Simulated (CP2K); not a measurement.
**Cu2 (SMILES [Cu][Cu]): PBE0/def2-SVPD**

Aim: the energy change on altering one bond length of Cu2 at PBE0/def2-SVPD, from 2 runs. 

The results are computed with CP2K 2026.2.

5 further runs of the same task are left out: 5 that didn't finish.

**What is known from experiment.**

The values below describe the free Cu₂ molecule and are all taken from reference works. The spectroscopic constants refer to its ¹Σg⁺ ground state.

Supersonic beam spectroscopy, applied to dimers in a jet, gives a first ionisation potential of 7.894 ± 0.015 eV [2]. A second compilation lists 7.90 eV [1], the same within that uncertainty. The jet work also gives a harmonic stretching frequency of 266.1 cm⁻¹ [2]. Compiled spectroscopic data put ωe at 266.4 cm⁻¹ [6], while another value from gas-phase spectroscopy is 264.55 cm⁻¹ [3]. These three frequencies span just under 2 cm⁻¹.

Optical spectroscopy of the gas-phase dimer gives an equilibrium bond length of 2.220 Å [2]. A compiled distance of 4.19 a.u. [7] agrees with this to within 0.01 Å. Another compilation has 2.21 Å [6], slightly below the usual 2.22 Å and possibly truncated, so 2.220 Å is the better reference.

High-temperature mass spectrometry gives a dissociation energy D₀ of 2.04 eV, corrected to 0 K with partition functions [3]. Compiled bond energies of 46 kcal/mol [4] and 45 ± 2 kcal/mol [5] correspond to about 2.0 eV, and the mass-spectrometric result lies right at the upper limit of the range quoted for the latter. A well depth Dₑ calculated with fixed nuclei should be compared with D₀ only after subtracting the zero-point energy of the stretch, about 0.02 eV.

Thermochemical tables give a standard enthalpy of formation of 484.2 kJ/mol for the gaseous dimer [8]. This is measured from solid copper, so it combines the cost of vaporising two atoms with the energy regained when they bind, and is not itself a bond energy.

Sources

[1] a printed reference work, on ionic radii, ionisation potentials and electron affinities
[2] a printed reference work, on bond lengths and energies of transition metal dimers
[3] a printed reference work, on spectroscopic constants of transition-metal dimer molecules
[4] a printed reference work, on lone pairs, electronegativity and diatomic bond energies
[5] a printed reference work, on relativistic effects in heavy metal hydrides and dimers
[6] a printed reference work, on molecular orbitals and spectroscopic parameters of dimers
[7] a printed reference work, on real-space finite-difference calculations of diatomic molecules
[8] a printed reference work, on standard thermodynamic properties of inorganic substances

The runs below aren't set against these values.

### Step 1. The system as given

The species is Cu2 (2 atoms), meant as a singlet with charge 0. SMILES: `[Cu][Cu]`. The bond length is the measured one.

Bond lengths: Cu1–Cu2 2.220 Å.

### Step 2. The energy at PBE0/def2-SVPD

mol.inp reads:

```
&GLOBAL
  PROJECT mol
  RUN_TYPE ENERGY
  PRINT_LEVEL MEDIUM
&END GLOBAL
&FORCE_EVAL
  METHOD QS
  &DFT
    BASIS_SET_FILE_NAME ./def2_svpd.basis
    POTENTIAL_FILE_NAME POTENTIAL
    &QS
      METHOD GAPW
      EPS_DEFAULT 1.0E-10
    &END QS
    &MGRID
      CUTOFF 280
      REL_CUTOFF 50
      NGRIDS 4
    &END MGRID
    &POISSON
      PERIODIC NONE
      POISSON_SOLVER MULTIPOLE
    &END POISSON
    &SCF
      SCF_GUESS ATOMIC
      EPS_SCF 1.0E-06
      MAX_SCF 40
      &OT
        MINIMIZER DIIS
        PRECONDITIONER FULL_ALL
      &END OT
      &OUTER_SCF
        EPS_SCF 1.0E-06
        MAX_SCF 10
      &END OUTER_SCF
    &END SCF
    &XC
      &XC_FUNCTIONAL
        &HYB_GGA_XC_PBEH
        &END HYB_GGA_XC_PBEH
      &END XC_FUNCTIONAL
      &HF
        FRACTION 0.25
        &SCREENING
          EPS_SCHWARZ 1.0E-10
        &END SCREENING
        &MEMORY
          MAX_MEMORY 1050
        &END MEMORY
      &END HF
    &END XC
    &PRINT
      &MOMENTS
        PERIODIC F
        REFERENCE COM
        MAX_MOMENT 1
      &END MOMENTS
      &MO_CUBES
        NLUMO 3
        NHOMO -1
        WRITE_CUBE F
      &END MO_CUBES
      &LOWDIN ON
      &END LOWDIN
      &HIRSHFELD OFF
      &END HIRSHFELD
      &MO_MOLDEN ON
        NDIGITS 8
        NLUMO 3
      &END MO_MOLDEN
    &END PRINT
  &END DFT
  &SUBSYS
    &CELL
      ABC 8.6 8.6 10.8
      PERIODIC NONE
    &END CELL
    &COORD
      UNIT bohr
      Cu     0.0000000     0.0000000     0.0000000
      Cu     0.0000000     0.0000000     4.1946251
    &END COORD
    &TOPOLOGY
      &CENTER_COORDINATES
      &END CENTER_COORDINATES
    &END TOPOLOGY
    &KIND Cu
      BASIS_SET def2-SVPD
      POTENTIAL ALL
      LEBEDEV_GRID 194
      RADIAL_GRID 100
    &END KIND
  &END SUBSYS
&END FORCE_EVAL
```

The run is started by

```console
$ OMP_NUM_THREADS=1 cp2k.psmp mol.inp > mol.out
```

Output:

```text
CP2K| version string:                                       CP2K version 2026.2
[...]
 GLOBAL| Method name                                                        CP2K
[...]
 GLOBAL| Run type                                                         ENERGY
[...]
 DFT| Spin restricted Kohn-Sham (RKS) calculation                            RKS
 DFT| Multiplicity                                                             1
[...]
 DFT| Charge                                                                   0
[...]
 FUNCTIONAL| HYB_GGA_XC_PBEH:
[...]
 QS| Method:                                                                GAPW
[...]
 QS| Density cutoff [a.u.]:                                                140.0
[...]
 QS| Relative density cutoff [a.u.]:                                        25.0
[...]
                             - Atoms:                                          2
[...]
                             - Spherical basis functions:                     68
[...]
 Number of electrons:                                                         58
[...]
     1 OT DIIS     0.15E+00    4.6     0.48167080     -3238.7367834816 -3.24E+03
[...]
    10 OT DIIS     0.15E+00    1.3     0.00000022     -3280.0601654985 -3.30E-08
  *** SCF run converged in    10 steps ***
[...]
  Overlap energy of the core charge distribution:               0.00000438990262
  Self energy of the core charge distribution:               -895.25177313898689
  Core Hamiltonian energy:                                  -2599.48428860389322
  Hartree energy:                                             140.44924602322354
  Exchange-correlation energy:                                -21.79374198936895
  Hartree-Fock Exchange energy:                               -32.82312973306473
[...]
                     Mulliken Population Analysis
 #  Atom  Element  Kind  Atomic population                           Net charge
       1     Cu       1         29.000000                             -0.000000
       2     Cu       1         29.000000                              0.000000
 # Total charge                             58.000000                 -0.000000
[...]
  Dipole moment [Debye]
    X=  0.2171053E-05 Y=  0.9962747E-06 Z= -0.2163458E-05  Total=      0.0000032
[...]
 HOMO - LUMO gap [eV] :    3.509157
 ENERGY| Total FORCE_EVAL ( QS ) energy [hartree]          -3280.060165498515289
[...]
```

Wall time 71 s (1 thread of Arm Neoverse V1, shared host); peak memory 0.55 GiB.

### Step 3. The distorted shape, same level

mol.inp reads:

```
&force_eval
 method QS
 &dft
  basis_set_file_name ./def2_svpd.basis
  potential_file_name POTENTIAL
  &qs
   method GAPW
   eps_default 1.0E-10
  &end
  &mgrid
   cutoff 280
   rel_cutoff 50
   ngrids 4
  &end
  &poisson
   periodic NONE
   poisson_solver MULTIPOLE
  &end
  &scf
   scf_guess ATOMIC
   eps_scf 1.0E-06
   max_scf 50
   &ot
    minimizer DIIS
    preconditioner FULL_ALL
   &end
   &outer_scf
    eps_scf 1.0E-06
    max_scf 10
   &end
  &end
  &xc
   &xc_functional
    &hyb_gga_xc_pbeh
    &end
   &end
   &hf
    fraction 0.25
    &screening
     eps_schwarz 1.0E-10
    &end
    &memory
     max_memory 1050
    &end
   &end
  &end
  &print
   &moments
    periodic F
    reference COM
    max_moment 1
   &end
   &mo_cubes
    nlumo 1
    nhomo -1
    write_cube F
   &end
   &lowdin ON
   &end
   &hirshfeld OFF
   &end
   &mo_molden ON
    ndigits 8
    nlumo 1
   &end
  &end
 &end
 &subsys
  &cell
   abc 8.6 8.6 12.6
   periodic NONE
  &end
  &coord
   UNIT bohr
   Cu     0.0000000     0.0000000    -3.3557757
   Cu     0.0000000     0.0000000     4.1946251
  &end
  &topology
   &center_coordinates
   &end
  &end
  &kind Cu
   basis_set def2-SVPD
   potential ALL
   lebedev_grid 194
   radial_grid 100
  &end
 &end
&end

&global
 project mol
 run_type ENERGY
 print_level MEDIUM
&end
```

The run is started by

```console
$ OMP_NUM_THREADS=1 cp2k.psmp -i mol.inp -o mol.out
```

Output:

```text
CP2K| version string:                                       CP2K version 2026.2
[...]
 GLOBAL| Method name                                                        CP2K
[...]
 GLOBAL| Run type                                                         ENERGY
[...]
 DFT| Spin restricted Kohn-Sham (RKS) calculation                            RKS
 DFT| Multiplicity                                                             1
[...]
 DFT| Charge                                                                   0
[...]
 FUNCTIONAL| HYB_GGA_XC_PBEH:
[...]
 QS| Method:                                                                GAPW
[...]
 QS| Density cutoff [a.u.]:                                                140.0
[...]
 QS| Relative density cutoff [a.u.]:                                        25.0
[...]
                             - Atoms:                                          2
[...]
                             - Spherical basis functions:                     68
[...]
 Number of electrons:                                                         58
[...]
     1 OT DIIS     0.15E+00    4.2     0.38300909     -3254.3269238563 -3.25E+03
[...]
     8 OT DIIS     0.15E+00    1.3     0.00000044     -3279.9819686168 -1.98E-08
  *** SCF run converged in     8 steps ***
[...]
  Overlap energy of the core charge distribution:               0.00000000000000
  Self energy of the core charge distribution:               -895.25177313898689
  Core Hamiltonian energy:                                  -2599.55569544542504
  Hartree energy:                                             140.19558543281926
  Exchange-correlation energy:                                -21.75852057577018
  Hartree-Fock Exchange energy:                               -32.83375255673135
[...]
                     Mulliken Population Analysis
 #  Atom  Element  Kind  Atomic population                           Net charge
       1     Cu       1         29.000000                             -0.000000
       2     Cu       1         29.000000                              0.000000
 # Total charge                             58.000000                  0.000000
[...]
  Dipole moment [Debye]
    X= -0.3153650E-05 Y=  0.5889416E-06 Z=  0.1430255E-04  Total=      0.0000147
[...]
 HOMO - LUMO gap [eV] :    1.641110
 ENERGY| Total FORCE_EVAL ( QS ) energy [hartree]          -3279.981968616788436
[...]
```

Run time: 80 s. Hardware: 1 thread of Arm Neoverse V1, shared host; peak memory 0.57 GiB.

### Step 4. What came out

Level: PBE0/def2-SVPD.

| quantity | value |
| --- | --- |
| first shape: total energy | -3280.06017 Eh |
| first shape: dipole moment | 0.00 D |
| first shape: HOMO energy | -5.28 eV |
| first shape: LUMO energy | -1.77 eV |
| first shape: HOMO–LUMO gap | 3.51 eV |
| distorted shape: total energy | -3279.98197 Eh |
| distorted shape: dipole moment | 0.00 D |
| distorted shape: HOMO energy | -4.43 eV |
| distorted shape: LUMO energy | -2.79 eV |
| distorted shape: HOMO–LUMO gap | 1.64 eV |
| energy change with the Cu1–Cu2 bond stretched from 2.220 to 3.995 Å | 2.128 eV |

What this shows: One bond (distorted shape) is far stretched, which a spin-restricted single reference describes badly; a broken-symmetry solution may lie lower. With the Cu1–Cu2 bond stretched from 2.220 to 3.995 Å the energy rises by 2.13 eV (49 kcal/mol). The first shape isn't relaxed at this level, so the change isn't measured from a minimum. A restricted reference can't describe the breaking bond well at this length.
